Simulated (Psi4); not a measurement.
# GeH4 (germane): M06-L/def2-TZVP

What is the vertical ionisation energy of GeH4 (germane) at M06-L/def2-TZVP? Input form: a Python script.

Program for the calculation: Psi4 1.11.

2 further runs of the same task are left out: 2 set aside as unsound or not needed.

**What is known from experiment.**

All the values below are taken from reference works and serve as general checks on a calculation rather than fine tests.

The Ge-H bond length of the tetrahedral molecule is given as 1.5251 Å, from infrared and Raman spectroscopy [2], and as 1.527 Å [1]. The two differ by about 0.002 Å, so either can serve as the reference for a computed geometry.

The fundamentals from vibrational spectroscopy are ν1 (a1) at 2106 cm⁻¹, ν2 (e) at 930.9 cm⁻¹, ν3 (t2) at 2113.6 cm⁻¹ and ν4 (t2) at 819.3 cm⁻¹ [3]. The antisymmetric stretch is also listed at 2114 cm⁻¹ [1]. In these older values the two stretches lie about 8 cm⁻¹ apart; later high-resolution work puts them closer still, within roughly 1 cm⁻¹, so their order is a poor test of a harmonic calculation. Against a static calculation, zero-point motion lengthens the bond by roughly 0.01 Å, and anharmonicity lowers the stretching fundamentals by roughly 80 cm⁻¹ from their harmonic values.

Soft X-ray absorption shows Ge 3p excitation lines at 124.7 and 129.7 eV [4]. These compare with energies of core-excited states, not with ground-state orbital energies.

The ⁷³Ge NMR shift is −283.7 ppm relative to Me4Ge [5], probably measured in the liquid or in solution rather than in the gas, so it is only a rough guide for the free molecule; a computed counterpart needs the shielding of both molecules at the same level of theory.

Two energies call for caution. The proton affinity, for formation of GeH5⁺, is 166.2 kcal/mol from work of 1980 [6]; it is tied to the scale of its time, and the later scale is higher. The first ionisation potential is listed as 11.33 eV [6], an old onset value well above the adiabatic threshold of about 10.5 eV from later photoionisation work, and it is not a sound reference for an adiabatic calculation.

Sources

[1] a printed reference work, on XH stretching frequencies of simple hydrides
[2] a printed reference work, on gas-phase molecular structures, bond lengths and angles
[3] a printed reference work, on vibrational frequencies of small polyatomic molecules
[4] a printed reference work, on synchrotron absorption and photoionization spectroscopy of molecules
[5] a printed reference work, on NMR chemical shifts of germanium, tin and lead
[6] a printed reference work, on gas-phase ion energetics and ionization potentials

This is context; the session makes no direct comparison.

## Step 1: The molecule

GeH4: 5 atoms, total charge 0, spin state singlet. SMILES: `[GeH4]`. Geometry: relaxed at PBE0-D4/def2-TZVP.

Bond lengths: Ge1–H2 1.534 Å, Ge1–H3 1.534 Å, Ge1–H4 1.534 Å, Ge1–H5 1.534 Å. Angles: H2–Ge1–H3 109.5°, H2–Ge1–H4 109.5°, H2–Ge1–H5 109.5°, H3–Ge1–H4 109.5°, H3–Ge1–H5 109.5°, H4–Ge1–H5 109.5°.

## Step 2: Energy and gradient at M06-L/def2-TZVP

The input, calc.py:

```python
import psi4

psi4.set_memory(1600000000)
psi4.set_num_threads(1)
psi4.set_output_file('output.dat', False)

molecule = psi4.geometry("""
Ge
H 1 1.534034
H 1 1.534065 2 109.4623
H 1 1.534104 2 109.46631 3 -119.97844
H 1 1.534155 2 109.48738 3 120.00406
symmetry c1
""")

psi4.set_options({
    'basis': 'def2-TZVP',
    'puream': True,
    'e_convergence': 1e-09,
    'd_convergence': 1e-08,
    'scf_type': 'pk',
    'dft_radial_points': 99,
    'dft_spherical_points': 590,
})

result, w = psi4.gradient("m06-l", return_wfn=True)
psi4.oeprop(w, "MAYER_INDICES", "LOWDIN_CHARGES", "MULLIKEN_CHARGES")
print('gradient / Eh bohr^-1')
print(result.np.round(6))
print(f'energy = {w.energy():.10f} Eh')
```

Launch:

```sh
$ python calc.py
```

output.dat:

```text
[...]
  Running in c1 symmetry.
[...]
  Nuclear repulsion =   45.420429690593423
[...]
  Multiplicity = 1
[...]
  Nalpha       = 18
  Nbeta        = 18
[...]
    Number of basis functions: 72
[...]
   @RKS iter   1: -2077.52947740927402   -1.32351e+00   4.46972e-02 ADIIS/DIIS
[...]
   @RKS iter  10: -2079.33692338494984   -8.64020e-12   6.15264e-09 DIIS
[...]
    Orbital Energies [Eh]
    ---------------------
    Doubly Occupied:
       1A   -398.045560     2A    -49.647335     3A    -44.067000
       4A    -44.067000     5A    -44.066999     6A     -6.202927
       7A     -4.324509     8A     -4.324508     9A     -4.324507
      10A     -1.113742    11A     -1.113741    12A     -1.113740
      13A     -1.112058    14A     -1.112057    15A     -0.523518
      16A     -0.316518    17A     -0.316495    18A     -0.316486
[...]
  @RKS Final Energy: -2079.33692338494984
   => Energetics <=
    Nuclear Repulsion Energy =             45.4204296905934228
    One-Electron Energy =               -2988.0991718627674345
    Two-Electron Energy =                 943.8612509882095765
    DFT Exchange-Correlation Energy =     -80.5194322009854204
    Empirical Dispersion Energy =           0.0000000000000000
    VV10 Nonlocal Energy =                  0.0000000000000000
    Total Energy =                      -2079.3369233849498414
[...]
 Multipole Moments:
 ------------------------------------------------------------------------------------
     Multipole            Electronic (a.u.)      Nuclear  (a.u.)        Total (a.u.)
 ------------------------------------------------------------------------------------
 L = 1.  Multiply by 2.5417464519 to convert [e a0] to [Debye]
 Dipole X            :          0.0005759           -0.0004491            0.0001268
 Dipole Y            :         -0.0005602            0.0004563           -0.0001039
 Dipole Z            :          0.0001917           -0.0001341            0.0000576
 Magnitude           :                                                    0.0001738
[...]
  -Total Gradient:
     Atom            X                  Y                   Z
    ------   -----------------  -----------------  -----------------
       1        0.000002393618     0.000007910281     0.000025818698
       2       -0.000018472483     0.000034595875    -0.001200020809
       3       -0.000015088933    -0.001117462732     0.000391835816
       4        0.000938479774     0.000574428682     0.000381692772
       5       -0.000935183682     0.000543378244     0.000383493465
[...]
  Mulliken Charges: (a.u.)
   Center  Symbol    Alpha    Beta     Spin     Total
       1    GE    15.93054 15.93054  0.00000  0.13892
       2     H     0.51736  0.51736  0.00000 -0.03471
       3     H     0.51738  0.51738  0.00000 -0.03475
       4     H     0.51737  0.51737  0.00000 -0.03474
       5     H     0.51736  0.51736  0.00000 -0.03472
   Total alpha = 18.00000, Total beta = 18.00000, Total charge = -0.00000
  Lowdin Charges: (a.u.)
   Center  Symbol    Alpha    Beta     Spin     Total
       1    GE    15.83474 15.83474  0.00000  0.33051
[...]
```

The script printed:

```text
gradient / Eh bohr^-1
[[ 2.000e-06  8.000e-06  2.600e-05]
 [-1.800e-05  3.500e-05 -1.200e-03]
 [-1.500e-05 -1.117e-03  3.920e-04]
 [ 9.380e-04  5.740e-04  3.820e-04]
 [-9.350e-04  5.430e-04  3.830e-04]]
energy = -2079.3369233849 Eh
```

Run time: 23 s. Hardware: 1 thread of Intel Xeon Platinum 8375C at 2.90GHz (Ice Lake), shared host; peak memory 0.97 GiB.

## Step 3: The doublet cation

The input, calc.py:

```python
import psi4

psi4.set_memory('1600 MB')
psi4.set_num_threads(1)
psi4.core.set_output_file('psi4.out', False)

mol = psi4.geometry("""
1 2
Ge     0.000100     0.000100     0.000000
H      1.148100    -0.756300     0.680600
H     -1.238800    -0.030000     0.904200
H     -0.329200    -0.669100    -1.340600
H      0.419800     1.455400    -0.244100
symmetry c1
""")

psi4.set_options({
    'reference': 'uks',
    'puream': True,
    'e_convergence': 1e-09,
    'd_convergence': 1e-08,
    'scf_type': 'pk',
    'dft_radial_points': 99,
    'dft_spherical_points': 590,
    'maxiter': 100,
})

E, wfn = psi4.gradient('m06-l/def2-TZVP', return_wfn=True)
psi4.oeprop(wfn, 'QUADRUPOLE', 'MAYER_INDICES', 'WIBERG_LOWDIN_INDICES')
print('gradient / Eh bohr^-1')
print(E.np.round(6))
print(f'energy = {wfn.energy():.10f} Eh')
```

Launch:

```sh
$ python calc.py
```

psi4.out, shortened:

```text
[...]
  Running in c1 symmetry.
[...]
  Nuclear repulsion =   45.420424199804401
[...]
  Multiplicity = 2
[...]
  Nalpha       = 18
  Nbeta        = 17
[...]
    Number of basis functions: 72
[...]
   @UKS iter   1: -2077.31642151808001   -1.11046e+00   4.32006e-02 ADIIS/DIIS
[...]
   @UKS iter  23: -2078.89407332756718   -1.04592e-11   3.86227e-09 DIIS
[...]
   @S^2 Observed:                7.558379531E-01
[...]
  @UKS Final Energy: -2078.89407332756718
   => Energetics <=
    Nuclear Repulsion Energy =             45.4204241998044012
    One-Electron Energy =               -2977.1564516049165832
    Two-Electron Energy =                 933.0502241409303679
    DFT Exchange-Correlation Energy =     -80.2082700633854273
    Empirical Dispersion Energy =           0.0000000000000000
    VV10 Nonlocal Energy =                  0.0000000000000000
    Total Energy =                      -2078.8940733275671846
[...]
  -Total Gradient:
     Atom            X                  Y                   Z
    ------   -----------------  -----------------  -----------------
       1       -0.000091132333    -0.000041887449    -0.000009513179
       2       -0.021984522684     0.003781616867     0.007690166468
       3        0.021367610838    -0.009400194902     0.003603885496
       4        0.007118451100     0.022070666680     0.004310248816
       5       -0.006442498145    -0.016430412274    -0.015594048422
[...]
 Multipole Moments:
 ------------------------------------------------------------------------------------
     Multipole            Electronic (a.u.)      Nuclear  (a.u.)        Total (a.u.)
 ------------------------------------------------------------------------------------
 L = 1.  Multiply by 2.5417464519 to convert [e a0] to [Debye]
 Dipole X            :         -0.0001250           -0.0005051           -0.0006301
 Dipole Y            :          0.0003084           -0.0004041           -0.0000957
 Dipole Z            :         -0.0003151            0.0001010           -0.0002141
 Magnitude           :                                                    0.0006723
 L = 2.  Multiply by 1.3450342976 to convert [e a0^2] to [Debye ang]
 Quadrupole XX       :        -22.5382986           11.2037295          -11.3345691
 Quadrupole XY       :          0.0283147            0.0003594            0.0286741
[...]
```

The script printed:

```text
gradient / Eh bohr^-1
[[-9.1000e-05 -4.2000e-05 -1.0000e-05]
 [-2.1985e-02  3.7820e-03  7.6900e-03]
 [ 2.1368e-02 -9.4000e-03  3.6040e-03]
 [ 7.1180e-03  2.2071e-02  4.3100e-03]
 [-6.4420e-03 -1.6430e-02 -1.5594e-02]]
energy = -2078.8940733276 Eh
```

Run time: 60 s. Hardware: 1 thread of Intel Xeon Platinum 8375C at 2.90GHz (Ice Lake), shared host; peak memory 0.98 GiB.

## Step 4: Summary of results

Level: M06-L/def2-TZVP.

| quantity | value |
| --- | --- |
| singlet GeH4: total energy | -2079.33692 Eh |
| singlet GeH4: dipole moment | 0.00 D |
| singlet GeH4: HOMO energy | -8.61 eV |
| singlet GeH4: LUMO energy | 1.07 eV |
| singlet GeH4: HOMO–LUMO gap | 9.68 eV |
| singlet GeH4: largest force on an atom | 0.062 eV/Å |
| doublet cation: total energy | -2078.89407 Eh |
| doublet cation: HOMO energy (highest over α and β) | -15.76 eV |
| doublet cation: LUMO energy (lowest over α and β) | -15.54 eV |
| doublet cation: ⟨S²⟩ | 0.756 |
| doublet cation: largest force on an atom | 1.215 eV/Å |
| vertical ionisation energy (to the doublet cation) | 12.051 eV |

Removing an electron at fixed nuclei costs 12.05 eV (278 kcal/mol). −ε(HOMO) before ionisation, 8.61 eV, is 3.44 eV below this ionisation energy. Mulliken charges (singlet GeH4) run from -0.03 on H3 to +0.14 on Ge1; they depend strongly on the basis.
